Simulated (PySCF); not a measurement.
**CCSD(T)/6-31G(d) (spherical functions) run of C4H12Si (tetramethylsilane)**

Aim: the energy change on altering one bond length of C4H12Si (tetramethylsilane) at CCSD(T)/6-31G* (spherical functions), from 2 runs. 

The results are computed with PySCF 2.14.0.

**What is known from experiment.**

Tetramethylsilane, $\mathrm{Si(CH_3)_4}$: measured properties of the free molecule

Gas electron diffraction gives an Si–C bond length of $1.875\ \text{Å}$ [3], a compiled value. The compiled C–H bond dissociation enthalpy, for loss of H to form $\mathrm{(CH_3)_3SiCH_2}$, is $415.1 \pm 4.2\ \mathrm{kJ\,mol^{-1}}$ at $298\ \mathrm{K}$ [1]. Zero-point energy lowers it by some $30$–$40\ \mathrm{kJ\,mol^{-1}}$ relative to a difference of bare electronic energies, far more than the quoted uncertainty.

Photoelectron spectroscopy of the gas places the Si 2p level at a binding energy of $105.8\ \mathrm{eV}$ [4]. The geminal H–H coupling within a methyl group, from $^1\mathrm{H}$ NMR, is $^2J = -14.1\ \mathrm{Hz}$ [5]; it was probably measured in the liquid rather than the gas and, since the protons are equivalent, likely derived from an H–D coupling.

Photoionisation gives an appearance energy of $13.81 \pm 0.02\ \mathrm{eV}$ for $\mathrm{CH_5Si^+}$ formed with $\mathrm{C_2H_4}$ and $\mathrm{CH_3}$, approximately corrected for hot bands [2]. Because this fragmentation requires rearrangement, the figure is best treated as an upper limit to the reaction enthalpy.

Compiled activation energies for hydrogen abstraction come from Arrhenius fits to gas kinetics, and are not barrier heights on the potential surface. They are $7.2\ \mathrm{kcal\,mol^{-1}}$ for attack by $\mathrm{CF_3}$ and $11.4\ \mathrm{kcal\,mol^{-1}}$ for $\mathrm{C_2H_5}$ [6]. The value for $\mathrm{CH_3}$, $11.0\ \mathrm{kcal\,mol^{-1}}$, is an older determination, and others in the same compilation are lower, near $10\ \mathrm{kcal\,mol^{-1}}$ [6]; it is therefore doubtful.

Sources

[1] a printed reference work, on bond dissociation energies of polyatomic molecules
[2] a printed reference work, on ionization and appearance potentials of silicon compounds
[3] a printed reference work, on gas-phase molecular structures of organic and organometallic molecules
[4] a printed reference work, on core-level binding energies from photoelectron spectroscopy
[5] a printed reference work, on proton NMR spin systems and coupling constants
[6] a printed reference work, on gas-phase hydrogen abstraction by radicals from silanes

This is context; the session makes no direct comparison.

## (1) Starting point

The species is C4H12Si (17 atoms), meant as a singlet with charge 0. As SMILES, `C[Si](C)(C)C`. The shape is that of a GFN2-xTB optimisation.

Bond lengths: C1–Si2 1.909 Å, Si2–C3 1.909 Å, Si2–C4 1.909 Å, Si2–C5 1.909 Å, C1–H6 1.086 Å, C1–H7 1.086 Å, C1–H8 1.086 Å, C3–H9 1.086 Å, C3–H10 1.086 Å, C3–H11 1.086 Å, C4–H12 1.086 Å, C4–H13 1.086 Å, C4–H14 1.086 Å, C5–H15 1.086 Å, C5–H16 1.086 Å, C5–H17 1.086 Å. Some angles: C1–Si2–C3 109.5°, C1–Si2–C4 109.4°, C1–Si2–C5 109.5°, C3–Si2–C4 109.4°, C3–Si2–C5 109.5°, C4–Si2–C5 109.6°, Si2–C1–H6 111.4°, Si2–C1–H7 111.4°, Si2–C1–H8 111.3°, Si2–C3–H9 111.4°.

## (2) A single-point energy at CCSD(T)/6-31G(d) (spherical functions)

Input file input.py:

```python
from pyscf import gto, scf, cc

mol = gto.M(
    atom=[
    ('C', (-0.375850, 0.872220, -1.655880)),
    ('Si', (-0.000640, 0.000450, 0.000860)),
    ('C', (1.650190, 0.652030, 0.704300)),
    ('C', (0.131420, -1.882010, -0.289990)),
    ('C', (-1.406410, 0.358090, 1.242380)),
    ('H', (-0.454890, 1.947720, -1.529400)),
    ('H', (-1.311340, 0.524280, -2.083490)),
    ('H', (0.405760, 0.685710, -2.386350)),
    ('H', (1.900210, 0.165480, 1.642360)),
    ('H', (1.606810, 1.720680, 0.892120)),
    ('H', (2.470870, 0.474510, 0.015710)),
    ('H', (0.343690, -2.411910, 0.633680)),
    ('H', (0.925640, -2.118230, -0.991930)),
    ('H', (-0.792050, -2.286070, -0.693810)),
    ('H', (-2.362380, 0.000140, 0.872070)),
    ('H', (-1.224050, -0.125960, 2.197140)),
    ('H', (-1.506980, 1.422890, 1.430230)),
],
    verbose=4,
    spin=0,
    max_memory=1860,
    basis='6-31g*',
)

mf = scf.RHF(mol)
mf.conv_tol = 1e-10
mf.kernel()
if not mf.converged:
    mf = mf.newton().run(mf.mo_coeff, mf.mo_occ)

mycc = cc.CCSD(mf, frozen=9)
mycc.kernel()
e_t = mycc.ccsd_t()
e_final = mycc.e_tot + e_t
print('E(%s) = %.9f' % ('CCSD(T)', e_final))
```

On the command line:

```console
$ OMP_NUM_THREADS=1 python input.py
```

Standard output:

```text
PySCF version 2.14.0

[INPUT] num. atoms = 17
[INPUT] num. electrons = 50
[INPUT] charge = 0
[INPUT] spin (= nelec alpha-beta = 2S) = 0
[INPUT] symmetry False subgroup None
[INPUT] Mole.unit = angstrom
[INPUT] Symbol           X                Y                Z      unit          X                Y                Z       unit  Magmom
[INPUT]  1 C     -0.375850000000   0.872220000000  -1.655880000000 AA   -0.710253563918   1.648256920368  -3.129159695145 Bohr   0.0
[INPUT]  2 Si    -0.000640000000   0.000450000000   0.000860000000 AA   -0.001209424720   0.000850376756   0.001625164467 Bohr   0.0
[INPUT]  3 C      1.650190000000   0.652030000000   0.704300000000 AA    3.118407153496   1.232158125000   1.330934109531 Bohr   0.0
[INPUT]  4 C      0.131420000000  -1.882010000000  -0.289990000000 AA    0.248347807290  -3.556483463693  -0.548001678863 Bohr   0.0
[INPUT]  5 C     -1.406410000000   0.358090000000   1.242380000000 AA   -2.657729718850   0.676692027946   2.347757942637 Bohr   0.0
[INPUT]  6 H     -0.454890000000   1.947720000000  -1.529400000000 AA   -0.859617516803   3.680657367338  -2.890147134910 Bohr   0.0
[INPUT]  7 H     -1.311340000000   0.524280000000  -2.083490000000 AA   -2.478073456187   0.990745612587  -3.937225483270 Bohr   0.0
[INPUT]  8 H      0.405760000000   0.685710000000  -2.386350000000 AA    0.766775272304   1.295804100876  -4.509547937356 Bohr   0.0
[INPUT]  9 H      1.900210000000   0.165480000000   1.642360000000 AA    3.590876479160   0.312711879093   3.103610597941 Bohr   0.0
[INPUT] 10 H      1.606810000000   1.720680000000   0.892120000000 AA    3.036430834212   3.251613948017   1.685862470247 Bohr   0.0
[INPUT] 11 H      2.470870000000   0.474510000000   0.015710000000 AA    4.669267589404   0.896693943367   0.029687597417 Bohr   0.0
[INPUT] 12 H      0.343690000000  -2.411910000000   0.633680000000 AA    0.649479971752  -4.557849337100   1.197481650614 Bohr   0.0
[INPUT] 13 H      0.925640000000  -2.118230000000  -0.991930000000 AA    1.749206089942  -4.002874568837  -1.874476034740 Bohr   0.0
[INPUT] 14 H     -0.792050000000  -2.286070000000  -0.693810000000 AA   -1.496757576962  -4.320046201584  -1.311110882484 Bohr   0.0
[INPUT] 15 H     -2.362380000000   0.000140000000   0.872070000000 AA   -4.464251202150   0.000264561657   1.647973461449 Bohr   0.0
[INPUT] 16 H     -1.224050000000  -0.125960000000   2.197140000000 AA   -2.313119262774  -0.238029902650   4.151992857327 Bohr   0.0
[INPUT] 17 H     -1.506980000000   1.422890000000   1.430230000000 AA   -2.847779475197   2.688872405382   2.702742995137 Bohr   0.0

nuclear repulsion = 243.381273103639
number of shells = 56
number of NR pGTOs = 207
number of NR cGTOs = 98
basis = 6-31g*
ecp = {}

******** <class 'pyscf.scf.hf.RHF'> ********
method = RHF
initial guess = minao
damping factor = 0
level_shift factor = 0
DIIS = <class 'pyscf.scf.diis.CDIIS'>
diis_start_cycle = 1
diis_space = 8
diis_damp = 0
SCF conv_tol = 1e-10
SCF conv_tol_grad = None
SCF max_cycles = 50
direct_scf = True
direct_scf_tol = 1e-13
Set gradient conv threshold to 1e-05
Initial guess from minao.
init E= -447.703940697404
  HOMO = -0.319804536816095  LUMO = 0.119871255409538  gap/eV = 11.96419
cycle= 1 E= -447.364379165409  delta_E= 0.34  |g|= 0.336  |ddm|= 3.11
  HOMO = -0.407622389474592  LUMO = 0.202140962439532  gap/eV = 16.59251
cycle= 2 E= -447.407717472201  delta_E= -0.0433  |g|= 0.0833  |ddm|= 0.401
  HOMO = -0.421851811683839  LUMO = 0.203494142123674  gap/eV = 17.01653
cycle= 3 E= -447.410984940548  delta_E= -0.00327  |g|= 0.0167  |ddm|= 0.155
  HOMO = -0.417162001804309  LUMO = 0.205465398347591  gap/eV = 16.94255
cycle= 4 E= -447.411079904318  delta_E= -9.5e-05  |g|= 0.00331  |ddm|= 0.0207
  HOMO = -0.418411929234363  LUMO = 0.205046496992745  gap/eV = 16.96517
cycle= 5 E= -447.411085034966  delta_E= -5.13e-06  |g|= 0.000475  |ddm|= 0.00717
  HOMO = -0.418546028574465  LUMO = 0.205012130214664  gap/eV = 16.96788
cycle= 6 E= -447.411085180676  delta_E= -1.46e-07  |g|= 0.00013  |ddm|= 0.0012
  HOMO = -0.418536866922102  LUMO = 0.205011672374668  gap/eV = 16.96762
cycle= 7 E= -447.411085189511  delta_E= -8.84e-09  |g|= 2.61e-05  |ddm|= 0.000229
  HOMO = -0.418543114393475  LUMO = 0.20500952008701  gap/eV = 16.96773
cycle= 8 E= -447.411085189931  delta_E= -4.2e-10  |g|= 3.72e-06  |ddm|= 7.04e-05
  HOMO = -0.41854354683973  LUMO = 0.205009476311404  gap/eV = 16.96774
cycle= 9 E= -447.411085189942  delta_E= -1.07e-11  |g|= 5.3e-07  |ddm|= 1.24e-05
  HOMO = -0.418543515617769  LUMO = 0.20500948958545  gap/eV = 16.96774
Extra cycle  E= -447.411085189941  delta_E= 1.14e-12  |g|= 1.82e-07  |ddm|= 9.85e-07
converged SCF energy = -447.411085189941

******** <class 'pyscf.cc.ccsd.CCSD'> ********
CC2 = 0
CCSD nocc = 16, nmo = 89
frozen orbitals 9
max_cycle = 50
direct = 0
conv_tol = 1e-07
conv_tol_normt = 1e-05
diis_space = 6
diis_start_cycle = 0
diis_start_energy_diff = 1e+09
Init t2, MP2 energy = -448.01517112087  E_corr(MP2) -0.604085930928922
Init E_corr(CCSD) = -0.604085930928936
cycle = 1  E_corr(CCSD) = -0.653521134606872  dE = -0.0494352037  norm(t1,t2) = 0.0620359
cycle = 2  E_corr(CCSD) = -0.669589560191667  dE = -0.0160684256  norm(t1,t2) = 0.0184958
cycle = 3  E_corr(CCSD) = -0.675666632870705  dE = -0.00607707268  norm(t1,t2) = 0.00732953
cycle = 4  E_corr(CCSD) = -0.676153854048555  dE = -0.000487221178  norm(t1,t2) = 0.00140122
cycle = 5  E_corr(CCSD) = -0.676058260997981  dE = 9.55930506e-05  norm(t1,t2) = 0.000476493
cycle = 6  E_corr(CCSD) = -0.67606007610766  dE = -1.81510968e-06  norm(t1,t2) = 0.000112479
cycle = 7  E_corr(CCSD) = -0.676065996770065  dE = -5.92066241e-06  norm(t1,t2) = 3.51132e-05
cycle = 8  E_corr(CCSD) = -0.676066749415279  dE = -7.52645214e-07  norm(t1,t2) = 8.75445e-06
cycle = 9  E_corr(CCSD) = -0.676066341426196  dE = 4.07989083e-07  norm(t1,t2) = 3.45357e-06
cycle = 10  E_corr(CCSD) = -0.67606626738756  dE = 7.40386363e-08  norm(t1,t2) = 9.28693e-07
CCSD converged
E(CCSD) = -448.0871514573283  E_corr = -0.6760662673875601
CCSD(T) correction = -0.0173979866113737
E(CCSD(T)) = -448.104549444
```

Run time: 81 s. Hardware: 1 thread of Arm Neoverse V1, shared host; peak memory 0.69 GiB.

## (3) The distorted shape

Input file calc.py:

```python
from pyscf import gto, cc

mol = gto.M(
    atom='''
C     -0.813625     1.922641    -3.670366
Si    -0.104581     0.275235    -0.539581
C      3.015035     1.506543     0.789728
C      0.144976    -3.282099    -1.089208
C     -2.761102     0.951076     1.806552
H     -0.962989     3.955042    -3.431353
H     -2.581445     1.265130    -4.478432
H      0.663403     1.570189    -5.050754
H      3.487505     0.587096     2.562404
H      2.933059     3.525998     1.144656
H      4.565896     1.171078    -0.511519
H      0.546108    -4.283465     0.656275
H      1.645834    -3.728490    -2.415682
H     -1.600129    -4.045662    -1.852317
H     -4.567623     0.274649     1.106767
H     -2.313119    -0.238030     4.151993
H     -2.951151     2.963257     2.161537
''',
    unit='bohr',
    verbose=3,
    basis='6-31g*',
    spin=0,
    max_memory=1860,
    charge=0,
)

calc0 = mol.RHF()
calc0.conv_tol = 1e-10
calc0.kernel()
if not calc0.converged:
    calc0 = calc0.newton().run(calc0.mo_coeff, calc0.mo_occ)

mycc = cc.CCSD(calc0, frozen=9)
mycc.kernel()
e_t = mycc.ccsd_t()
etot = mycc.e_tot + e_t
print('Final energy', etot)
```

On the command line:

```console
$ OMP_NUM_THREADS=1 python calc.py
```

Standard output:

```text
converged SCF energy = -447.371388083722
E(CCSD) = -448.0530535027017  E_corr = -0.681665418980016
CCSD(T) correction = -0.0182117099026809
Final energy -448.07126521260443
```

Wall time 81 s (1 thread of Arm Neoverse V1, shared host); peak memory 0.67 GiB.

## (4) What came out

Level: CCSD(T)/6-31G* (spherical functions), 9 core orbitals frozen.

```
                                                          quantity          value
                                         first shape: total energy  -448.10455 Eh
                 first shape: dipole moment (Hartree–Fock density)         0.00 D
                  first shape: HOMO energy (Hartree–Fock orbitals)      -11.39 eV
                  first shape: LUMO energy (Hartree–Fock orbitals)        5.58 eV
                first shape: HOMO–LUMO gap (Hartree–Fock orbitals)       16.97 eV
          first shape: correlation energy (9 core orbitals frozen)     -693.5 mEh
                                       first shape: (T) correction     -17.40 mEh
                                        first shape: T1 diagnostic          0.009
                                     distorted shape: total energy  -448.07127 Eh
             distorted shape: dipole moment (Hartree–Fock density)         0.41 D
              distorted shape: HOMO energy (Hartree–Fock orbitals)      -11.26 eV
              distorted shape: LUMO energy (Hartree–Fock orbitals)        5.03 eV
            distorted shape: HOMO–LUMO gap (Hartree–Fock orbitals)       16.29 eV
      distorted shape: correlation energy (9 core orbitals frozen)     -699.9 mEh
                                   distorted shape: (T) correction     -18.21 mEh
                                    distorted shape: T1 diagnostic          0.010
energy change with the C5–H16 bond stretched from 1.086 to 1.412 Å       0.906 eV
```

In words: With the C5–H16 bond stretched from 1.086 to 1.412 Å the energy rises by 0.91 eV (20.9 kcal/mol). The first shape isn't relaxed at this level, so the change isn't measured from a minimum. Mulliken charges (first shape) of the mean-field density run from -0.81 on C1 to +1.16 on Si2; they depend strongly on the basis. The triples (first shape) make up 2.5 % of the correlation energy. Mulliken charges (distorted shape) of the mean-field density run from -0.81 on C1 to +1.16 on Si2. The triples (distorted shape) make up 2.6 % of the correlation energy.
